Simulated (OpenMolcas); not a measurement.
# A workflow on singlet B2

Wanted: a series of 9 runs (HF/pcseg-0, CASSCF(6,8)/pcseg-0, CASPT2(6,8)/pcseg-0, CASPT2[IPEA 0](6,8)/pcseg-0, SC-NEVPT2(6,8)/pcseg-0, PC-NEVPT2(6,8)/pcseg-0, MC-PDFT[tPBE](6,8)/pcseg-0, MRCI(6,8)/pcseg-0, and more) of singlet B2. 

The calculation is run with OpenMolcas 26.06.

**Experimental background.**

Diboron, B₂: measured properties of the free molecule

The values refer to gaseous B₂ in its triplet ground state, X ³Σg⁻, and all are taken from reference works. The bond length is given as 1.59 Å [1] and, for the equilibrium distance, as 1.589 Å [2]; the two agree to within rounding. The rotational constant Bₑ, from electronic spectroscopy, is 1.212 cm⁻¹ [4]. With the mass of ¹¹B it corresponds to the same bond length, so it is best compared with a calculation for ¹¹B₂. The harmonic stretching wavenumber ωₑ is 1051.3 cm⁻¹, also from electronic spectroscopy [4], and appears elsewhere as 1051 cm⁻¹ [3]. Anharmonicity has been removed from it, so its counterpart is a computed harmonic wavenumber, not a computed fundamental.

The bond strength is known much less closely. A bond enthalpy of 290 kJ/mol is given for B₂ → 2 B [5], a rounded textbook figure. Two older values are a dissociation energy of 3.0 ± 0.5 eV [1], which is also about 290 kJ/mol, and a D₀ of 276 ± 21 kJ/mol [6]. The three agree within the stated uncertainties, which are too wide to discriminate between calculations of good quality.

Sources

[1] a printed reference work, on molecular orbitals and bonding in diatomic molecules
[2] a printed reference work, on semiempirical orbital calculations compared with observed diatomic molecules
[3] a printed reference work, on vibrational spectra of diatomic molecules
[4] a printed reference work, on spectroscopic constants of diatomic molecules
[5] a printed reference work, on molecular orbitals of second-row diatomic molecules
[6] a printed reference work, on spatial-energy parameters and molecular dissociation energies

This is context; the session makes no direct comparison.

## (1) The structure to begin with

The species is B2 (2 atoms), meant as a singlet with charge 0. SMILES of the parent species: `B#B`. The coordinates come from a GFN2-xTB relaxation. That shape belongs to the parent species and isn't relaxed for this state.

Bond lengths: B1–B2 1.405 Å.

## (2) A single-point energy at HF/pcseg-0 (run 1)

File step1.input:

```
&GATEWAY
  BasLib = $CurrDir
  Coord
  2
  angstrom
  B        0.000000       0.000000       0.000000
  B        0.000000       0.000000       1.405120
  Basis = pcseg-0
  Group = NoSym

&SEWARD

&SCF
  PrOrbitals = 1 1
```

The basis set pcseg-0 is read from a file made from the Basis Set Exchange's data (not shown).

Command:

```console
$ export MOLCAS_MEM=1860
$ pymolcas step1.input > step1.log
```

The log of the run, shortened:

```text
--- Start Module: gateway ---
[...]
--- Stop Module: gateway /rc=_RC_ALL_IS_WELL_ ---
--- Start Module: seward ---
[...]
      Basis functions           18
--- Stop Module: seward /rc=_RC_ALL_IS_WELL_ ---
--- Start Module: scf ---
[...]
       Convergence after   8 Iterations
[...]
::    Total SCF energy                                -48.8675039550
[...]
      Total spin, S                                     0.0000000000
[...]
      Total electronic charge=   10.000000
      Total            charge=   -0.000000
[...]
      Dipole Moment (debye):
      Origin of the operator (angstrom)=    0.0000    0.0000    0.7026
                   X=  1.7074E-15               Y= -2.9847E-16               Z= -1.1024E-13           Total=  1.1025E-13
      Quadrupole Moment (debye*angstrom):
[...]
--- Stop Module: scf /rc=_RC_ALL_IS_WELL_ ---
[...]
```

It took 1.6 s on 1 thread of Arm Neoverse V2, shared host; peak memory 0.37 GiB.

## (3) A single-point energy at CASSCF(6,8)/pcseg-0 (run 2)

File step2.input:

```
&GATEWAY
 BasLib=$CurrDir
 Coord
 2
 angstrom
 B        0.000000       0.000000       0.000000
 B        0.000000       0.000000       1.405120
 Basis=pcseg-0
 Group=NoSym

&SEWARD

&RASSCF
 FileOrb=$CurrDir/step1.ScfOrb
 Spin=1
 Nactel=6 0 0
 Inactive=2
 Ras2=8
 OrbListing=Nothing
 OrbAppear=Compact
```

The basis set pcseg-0 is read from a file made from the Basis Set Exchange's data (not shown).

Command:

```console
$ export MOLCAS_MEM=1860
$ pymolcas step2.input > step2.log
```

The log of the run, shortened:

```text
--- Start Module: gateway ---
[...]
--- Stop Module: gateway /rc=_RC_ALL_IS_WELL_ ---
--- Start Module: seward ---
[...]
      Basis functions           18
--- Stop Module: seward /rc=_RC_ALL_IS_WELL_ ---
--- Start Module: rasscf ---
[...]
      Number of active orbitals                  8
[...]
      Spin quantum number                      0.0
[...]
      Active orbitals                            8
[...]
      Number of CSFs                          1176
[...]
      Number of root(s) required                 1
[...]
      Convergence after  8 iterations
[...]
      printout of CI-coefficients larger than  0.05 for root  1
      energy=     -49.016467
      conf/sym  11111111     Coeff  Weight
             1  22200000   0.60148 0.36178
             5  22020000  -0.30165 0.09099
            28  2udu0d00   0.15123 0.02287
           114  u2d0u0d0  -0.06614 0.00437
           121  20202000  -0.60136 0.36163
           123  20200200  -0.08928 0.00797
[...]
      Natural orbitals and occupation numbers for root  1
      sym 1:   1.979221   0.954717   1.543742   0.438694   0.954333   0.062667   0.062645   0.003981
      ************************************************************************************************************************
      *                                                    Final results                                                     *
[...]
::    RASSCF root number  1 Total energy:    -49.01646689
[...]
      Total electronic charge=   10.000000
      Total            charge=   -0.000000
[...]
      Dipole Moment (debye):
      Origin of the operator (angstrom)=    0.0000    0.0000    0.7026
                   X=  1.0891E-15               Y=  4.5165E-16               Z=  1.4717E-13           Total=  1.4717E-13
      Quadrupole Moment (debye*angstrom):
[...]
--- Stop Module: rasscf /rc=_RC_ALL_IS_WELL_ ---
[...]
```

Wall time 1.7 s (1 thread of Arm Neoverse V2, shared host); peak memory 0.37 GiB.

Runs 3 to 8 aren't shown in full; the table further down has their settings and results.

(Continued in part 2 of 2.)
